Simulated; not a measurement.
# KMnF3 (Pm-3m): energies of magnetic orders

One table from this session's results is given with a row withheld; the runs are named, their logs left out.

Program: an electronic-structure code. Level of theory: DFT PBE+U (U_eff = 3.9 eV on Mn 3d), scalar-relativistic, plane waves, PAW. These are calculated values, not measurements.

## Starting point

It takes space group Pm-3m (No. 221, cubic). Conventional cell: a = 4.288 Å, b = 4.288 Å, c = 4.288 Å, α = 90.00°, β = 90.00°, γ = 90.00°. Around K (site symmetry m-3m) lie 12 F at 3.03 Å. Mn (site symmetry m-3m) has 6 F at 2.14 Å as nearest neighbours. F (site symmetry 4/mmm) has 2 Mn at 2.14 Å and 4 K at 3.03 Å as nearest neighbours.

As a file:

```cif
data_structure
_symmetry_space_group_name_H-M 'Pm-3m'
_symmetry_Int_Tables_number 221
_cell_length_a 4.2884
_cell_length_b 4.2884
_cell_length_c 4.2884
_cell_angle_alpha 90.000
_cell_angle_beta 90.000
_cell_angle_gamma 90.000
_cell_volume 78.87
loop_
_atom_site_label
_atom_site_type_symbol
_atom_site_symmetry_multiplicity
_atom_site_Wyckoff_symbol
_atom_site_fract_x
_atom_site_fract_y
_atom_site_fract_z
_atom_site_occupancy
K1 K 1 b 0.50000 0.50000 0.50000 1
Mn1 Mn 1 a 0.00000 0.00000 0.00000 1
F1 F 3 d 0.50000 0.00000 0.00000 1
```

An earlier run at PBE+U (U_eff = 3.9 eV on Mn 3d) left this cell at 15.773 Å³/atom and 0.01 GPa (4×4×4 mesh).

Set-up of the first run:

Contents of input.yaml:

```yaml
crystal:
  lattice:
    - [0.0, 4.2883983964, 4.2883983964]
    - [4.2883983964, 0.0, 4.2883983964]
    - [4.2883983964, 4.2883983964, 0.0]
  atoms:
    - { symbol: K, position: [0.25, 0.25, 0.25] }
    - { symbol: Mn, position: [0.0, 0.0, 0.0], spin: 5.0 }
    - { symbol: F, position: [-0.25, 0.25, 0.25] }
    - { symbol: F, position: [0.25, -0.25, 0.25] }
    - { symbol: F, position: [0.25, 0.25, -0.25] }
    - { symbol: K, position: [0.75, 0.75, 0.75] }
    - { symbol: Mn, position: [0.5, 0.5, 0.5], spin: -5.0 }
    - { symbol: F, position: [0.25, 0.75, 0.75] }
    - { symbol: F, position: [0.75, 0.25, 0.75] }
    - { symbol: F, position: [0.75, 0.75, 0.25] }
basis:
  ecutwfc: 300
  ecutrho_ratio: 4
kpoints:
  mp_grid: { grid: [3, 3, 3] }
hamiltonian:
  xc: pbe
  hubbard: { sites: [{ species: Mn, l: d, u_eff: 3.9 }] }
scf:
  occupations: { method: gaussian, width: 0.05 }
output:
  forces: true
  stress: true
  eigenvalues: true
  populations: true
  hubbard: { sites: [{ species: Mn, l: d }] }
magnetization:
  spin_polarized: true
```

Command:

```bash
dft run input.yaml --threads 2 --pin off --max-ram 5120MiB --backend cpu --events-out ev --progress --plain --runs-dir out
```

Steps of the session up to this table: Coarse mesh, to find the state of the open shells; Antiferromagnetic, propagation vector (1/2, 1/2, 1/2); Antiferromagnetic, propagation vector (0, 1/2, 1/2); Antiferromagnetic, propagation vector (0, 0, 1/2).

One table of the session follows, with a row left open; its other results are not shown here.

| order | above the lowest (meV/atom) | largest moment (μB) | pressure (GPa) | gap on the mesh (eV) |
| --- | --- | --- | --- | --- |
| ferromagnetic | 7.5 | 4.28 | 0.0 | 2.77 |
| antiferromagnetic, propagation vector (1/2, 1/2, 1/2) | ? | ? | ? | ? |
| antiferromagnetic, propagation vector (0, 1/2, 1/2) | 9.3 | 4.27 | -0.2 | 3.52 |
| antiferromagnetic, propagation vector (0, 0, 1/2) | 6.1 | 4.28 | -0.1 | 3.05 |

Q: Estimate the row for antiferromagnetic, propagation vector (1/2, 1/2, 1/2) from the others.

**Answer.** above the lowest (meV/atom): 0.0; largest moment (μB): 4.26; pressure (GPa): -0.3; gap on the mesh (eV): 4.16. In the column «above the lowest (meV/atom)» it is the lowest.

The first row is the run of the earlier session that started with parallel moments (-1572.7257 eV/atom).

The work goes on in this order: antiferromagnetic, propagation vector (1/2, 1/2, 1/2), the lowest.

Caveats from the session: These runs use low settings on purpose, so the order of the states isn't a property of the material. Only these orders were tried, at zero temperature; the one found in experiment may not be among them. Warnings in the runs' records: cutoff below recommended, stability check not made.

Time and hardware: 7 of the runs behind this (inputs of 5 to 10 atoms) needed 2.2 to 41 s of wall time each (median 6.3 s), on 2 threads of AMD EPYC 7R43 (Zen 3). The hosts were shared, so the times are rough. The program was a development build.
